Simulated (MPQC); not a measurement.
**triplet SiH2: a chain of runs**

Wanted: a series of 10 runs (UPW91/3-21G, PW91/6-31G, UPW91/6-31G, PW91/6-31+G*, UPW91/6-31+G*, PW91/6-31++G**, UPW91/6-31++G**, PW91/6-311++G**, and more) of H2Si. 

The results are computed with MPQC 2.3.1.

4 further runs of the same task are left out: 4 set aside as unsound or not needed. Runs told in other sessions of the task aren't counted.

**Experimental background.**

Silylene is a bent molecule with a singlet ground state, in which silicon keeps a lone pair of largely s character and binds the two hydrogens mainly through its p orbitals, so that the H–Si–H angle lies close to a right angle. Reference works give this angle as 92.5° [1] and, for the effective r₀ structure, 92.1° [4]; the Si–H bond length is given as 0.1516 nm [1].

The compiled rotational constants of the ground vibrational level are A₀ = 8.096 cm⁻¹, B₀ = 7.021 cm⁻¹ and C₀ = 3.700 cm⁻¹ [4]. Zero-point motion lowers them slightly, by roughly 2% or less, from the constants of the static equilibrium geometry.

The lone pair also governs the lowest singlet excitation, Ã ¹B₁ ← X̃¹A₁, which promotes one of its electrons into the empty out-of-plane p orbital. Laser-induced fluorescence in silane or disilane plasmas uses excitation at 580 nm [5]. This wavelength pumps a single vibronic band, and is neither an absorption maximum nor a vertical excitation energy.

For the energy of forming the molecule from the elements, a reference work gives an enthalpy of 273 ± 2 kJ/mol for the singlet at 298 K [3]. Older compiled values are lower: kinetic work is quoted at 243, 248, 254 ± 5 and 256 ± 5 kJ/mol [1], and another compilation gives 245.2 ± 15 kJ/mol at 298 K [2]. Later work supports a value near 273 kJ/mol, which is therefore the one to set beside a calculation. The comparison requires the singlet state, since the triplet lies well above it. As compiled figures, these values suit a general check of structure and energetics better than a fine test of method.

Sources

[1] a printed reference work, on structures and heats of formation of silylenes
[2] a printed reference work, on heats of formation of free radicals
[3] a printed reference work, on enthalpies of formation of free radicals
[4] a printed reference work, on rotational constants and geometry of small molecules
[5] a printed reference work, on laser-induced fluorescence detection of plasma species

The runs below aren't set against these values.

## (1) Starting point

SiH2: 3 atoms, total charge 0, spin state triplet. As SMILES of the parent species, `[SiH2]`. The shape is that of a PBE0-D4/def2-TZVP optimisation. That shape belongs to the parent species and isn't relaxed for this state.

Bond lengths: Si1–H2 1.525 Å, Si1–H3 1.525 Å. Angles: H2–Si1–H3 91.2°.

## (2) The energy at UPW91/3-21G (run 1)

Input file job.in:

```
% H2Si
molecule<Molecule>: (
  symmetry = c1
  unit = angstrom
  { atoms geometry } = {
    Si [ -0.491200 0.468600 -0.213600 ]
    H  [ 0.840300 0.578600 0.522500 ]
    H  [ -0.349100 -1.047200 -0.308900 ]
  }
)
basis<GaussianBasisSet>: (
  name = "3-21G"
  molecule = $:molecule
  basisdir = "."
  puream = yes
)
mpqc: (
  checkpoint = no
  savestate = no
  restart = no
  do_energy = yes
  do_gradient = no
  optimize = no
  mole<UKS>: (
    molecule = $:molecule
    basis = $:basis
    total_charge = 0
    multiplicity = 3
    memory = 1000000000
    print_evals = yes
    print_npa = yes
    maxiter = 70
    value_accuracy = 1e-08
    functional<StdDenFunctional>: ( name = "PW91" )
    integrator<RadialAngularIntegrator>: ( grid = fine )
    guess_wavefunction<UHF>: (
      molecule = $:molecule
      total_charge = 0
      multiplicity = 3
      memory = 1000000000
      value_accuracy = 1e-3
      basis<GaussianBasisSet>: (
        name = "3-21G"
        molecule = $:molecule
      )
    )
  )
)
```

The basis set 3-21G is read from a file made from the Basis Set Exchange's data (not shown).

Started as:

```console
$ mpqc -o job.out job.in
```

Output:

```text
MPQC: Massively Parallel Quantum Chemistry
[...]
      USCF::init: total charge = 0
[...]
      iter     1 energy = -287.7384116715 delta = 3.76986e-01
[...]
  Integrated electron density error = -0.000169503874
  iter     1 energy = -287.7587484276 delta = 6.46607e-01
  Integrated electron density error = -0.000030063613
  iter     2 energy = -288.8898986048 delta = 4.39934e-01
[...]
  Integrated electron density error = 0.000000040852
  iter    38 energy = -289.0031936332 delta = 2.68509e-08
  Integrated electron density error = 0.000000040852
  iter    39 energy = -289.0031936332 delta = 1.88732e-08
  Integrated electron density error = 0.000000040852
  iter    40 energy = -289.0031936332 delta = 1.73593e-08
  Integrated electron density error = 0.000000040852
  iter    41 energy = -289.0031936303 delta = 1.04924e-08
[...]
  <S^2>      = 2.002039
  total scf energy = -289.0031936303
Value of the MolecularEnergy: -289.0031936303
[...]
        symmetry = c1
[...]
        nbasis = 17
[...]
      nalpha = 9
      nbeta = 7
[...]
```

It took 4.2 s on 1 thread of Arm Neoverse V2, shared host.

## (3) The singlet: a single-point energy at PW91/6-31G (run 2)

job.in: that of step 2 with these lines changed.

```diff
@@ -11,3 +11,3 @@
 basis<GaussianBasisSet>: (
-  name = "3-21G"
+  name = "6-31G"
   molecule = $:molecule
@@ -23,3 +23,3 @@
   optimize = no
-  mole<UKS>: (
+  mole<CLKS>: (
     molecule = $:molecule
@@ -27,3 +27,2 @@
     total_charge = 0
-    multiplicity = 3
     memory = 1000000000
@@ -35,6 +34,5 @@
     integrator<RadialAngularIntegrator>: ( grid = fine )
-    guess_wavefunction<UHF>: (
+    guess_wavefunction<CLHF>: (
       molecule = $:molecule
       total_charge = 0
-      multiplicity = 3
       memory = 1000000000
```

The basis set 6-31G is read from a file made from the Basis Set Exchange's data (not shown).

Started as:

```console
$ mpqc -o job.out job.in
```

Output:

```text
MPQC: Massively Parallel Quantum Chemistry
[...]
      CLSCF::init: total charge = 0
[...]
      nbasis = 17
[...]
      iter     1 energy = -288.0989740912 delta = 3.91127e-01
[...]
  Integrated electron density error = 0.000037990364
  iter     1 energy = -290.5383816301 delta = 4.06174e-01
  Integrated electron density error = -0.000000885185
  iter     2 energy = -290.5435194301 delta = 2.97827e-02
[...]
  Integrated electron density error = 0.000000032979
  iter    11 energy = -290.5456598165 delta = 3.27398e-07
  Integrated electron density error = 0.000000032979
  iter    12 energy = -290.5456598165 delta = 1.10631e-07
  Integrated electron density error = 0.000000032979
  iter    13 energy = -290.5456598165 delta = 2.23496e-08
  Integrated electron density error = 0.000000032980
  iter    14 energy = -290.5456598165 delta = 1.41164e-08
[...]
  LUMO is     9   A =  -0.152315
  total scf energy = -290.5456598165
Value of the MolecularEnergy: -290.5456598165
[...]
        symmetry = c1
[...]
```

Run time: 1.2 s. Hardware: 1 thread of Arm Neoverse V2, shared host.

Runs 3 to 5 aren't shown in full; the table further down has their settings and results.

## (4) The singlet: a single-point energy at PW91/6-31++G(d,p) (spherical functions) (run 6)

job.in: that of step 3 with these lines changed.

```diff
@@ -11,3 +11,3 @@
 basis<GaussianBasisSet>: (
-  name = "6-31G"
+  name = "6-31++G**"
   molecule = $:molecule
```

The basis set 6-31++G** is read from a file made from the Basis Set Exchange's data (not shown).

Started as:

```console
$ mpqc -o job.out job.in
```

Output:

```text
MPQC: Massively Parallel Quantum Chemistry
[...]
      CLSCF::init: total charge = 0
[...]
      nbasis = 17
[...]
      iter     1 energy = -288.0989740912 delta = 3.91127e-01
[...]
  Integrated electron density error = 0.000049775667
  iter     1 energy = -290.5336239333 delta = 2.06755e-01
  Integrated electron density error = -0.000004577641
  iter     2 energy = -290.5633588567 delta = 2.59858e-02
[...]
  Integrated electron density error = 0.000000074737
  iter    15 energy = -290.5674797962 delta = 5.81149e-07
  Integrated electron density error = 0.000000074758
  iter    16 energy = -290.5674797965 delta = 1.27293e-05
  Integrated electron density error = 0.000000074759
  iter    17 energy = -290.5674797965 delta = 2.45086e-07
  Integrated electron density error = 0.000000074759
  iter    18 energy = -290.5674797965 delta = 4.09620e-08
[...]
  LUMO is     9   A =  -0.151522
  total scf energy = -290.5674797965
Value of the MolecularEnergy: -290.5674797965
[...]
        symmetry = c1
[...]
```

Wall time 3.3 s (1 thread of Arm Neoverse V2, shared host).

Runs 7 to 9 aren't shown in full; the table further down has their settings and results.

## (5) The singlet: the energy at PW91/6-311++G(3df,3pd) (run 10)

job.in: that of step 4 with these lines changed.

```diff
@@ -11,3 +11,3 @@
 basis<GaussianBasisSet>: (
-  name = "6-31++G**"
+  name = "6-311++G(3df,3pd)"
   molecule = $:molecule
```

The basis set 6-311++G(3df,3pd) is read from a file made from the Basis Set Exchange's data (not shown).

Started as:

```console
$ mpqc -o job.out job.in
```

Output:

```text
MPQC: Massively Parallel Quantum Chemistry
[...]
      CLSCF::init: total charge = 0
[...]
      nbasis = 17
[...]
      iter     1 energy = -288.0989740912 delta = 3.91127e-01
[...]
  Integrated electron density error = -0.000002751997
  iter     1 energy = -290.3867067748 delta = 5.69500e-02
  Integrated electron density error = -0.000017633950
  iter     2 energy = -290.5913508855 delta = 1.25047e-02
[...]
  Integrated electron density error = -0.000000113488
  iter    20 energy = -290.5963831356 delta = 5.50049e-07
  Integrated electron density error = -0.000000113489
  iter    21 energy = -290.5963831356 delta = 1.57693e-07
  Integrated electron density error = -0.000000113489
  iter    22 energy = -290.5963831356 delta = 9.31237e-08
  Integrated electron density error = -0.000000113489
  iter    23 energy = -290.5963831356 delta = 3.12870e-08
[...]
  LUMO is     9   A =  -0.150782
  total scf energy = -290.5963831356
Value of the MolecularEnergy: -290.5963831356
[...]
        symmetry = c1
[...]
```

Run time: 27 s. Hardware: 1 thread of Arm Neoverse V2, shared host; peak memory 0.52 GiB.

## (6) Overview of the runs

```tsv
run	level	partner	energy (Eh)	wall time
1	UPW91/3-21G	triplet	-289.003194	4.2 s
2	PW91/6-31G	base	-290.545660	1.2 s
3	UPW91/6-31G	triplet	-290.511337	3.9 s
4	PW91/6-31+G* (spherical functions)	base	-290.565541	1.6 s
5	UPW91/6-31+G* (spherical functions)	triplet	-290.526214	4.8 s
6	PW91/6-31++G** (spherical functions)	base	-290.567480	3.3 s
7	UPW91/6-31++G** (spherical functions)	triplet	not converged	20 s
8	PW91/6-311++G**	base	-290.593322	8.1 s
9	PW91/6-311++G(2d,2p)	base	-290.595311	11 s
10	PW91/6-311++G(3df,3pd)	base	-290.596383	27 s
```

Convergence of the total energy of singlet SiH2 with the basis set, against the last point:

```tsv
basis set	from the last (mEh)	wall time
6-31G	+50.723	1.2 s
6-31+G*	+30.842	1.6 s
6-31++G**	+28.903	3.3 s
6-311++G**	+3.061	8.1 s
6-311++G(2d,2p)	+1.072	11 s
6-311++G(3df,3pd)	+0.000	27 s
```

Convergence of the HOMO energy of singlet SiH2 with the basis set, against the last point:

```tsv
basis set	from the last (eV)	wall time
6-31G	+0.2486	1.2 s
6-31+G*	+0.0488	1.6 s
6-31++G**	+0.0396	3.3 s
6-311++G**	+0.0296	8.1 s
6-311++G(2d,2p)	+0.0111	11 s
6-311++G(3df,3pd)	+0.0000	27 s
```

## (7) Summary of results

```
                                                      quantity          value
                                 singlet, run 10: total energy  -290.59638 Eh
                                  singlet, run 10: HOMO energy       -5.91 eV
                                  singlet, run 10: LUMO energy       -4.10 eV
                                singlet, run 10: HOMO–LUMO gap        1.81 eV
  vertical energy of the triplet above the singlet, PW91/6-31G       0.934 eV
vertical energy of the triplet above the singlet, PW91/6-31+G*       1.070 eV
```

What this shows: For the total energy of singlet SiH2 to stay within 10 mEh of the last point, 6-311++G** is the first point of the series from which all later ones do (8.1 s against 27 s). For the total energy of singlet SiH2 to stay within 2 mEh of the last point, 6-311++G(2d,2p) is the first point of the series from which all later ones do (11 s against 27 s). For the HOMO energy of singlet SiH2 to stay within 0.1 eV of the last point, 6-31+G* is the first point of the series from which all later ones do (1.6 s against 27 s). For the HOMO energy of singlet SiH2 to stay within 0.02 eV of the last point, 6-311++G(2d,2p) is the first point of the series from which all later ones do (11 s against 27 s). Over runs 2, 4, 6, 8, 9, 10 the HOMO–LUMO gap runs from 1.52 eV (PW91/6-31G) to 1.81 eV (PW91/6-311++G(3df,3pd)). All runs together took 84 s, the longest 27 s. 1 of the 10 runs did not end normally.
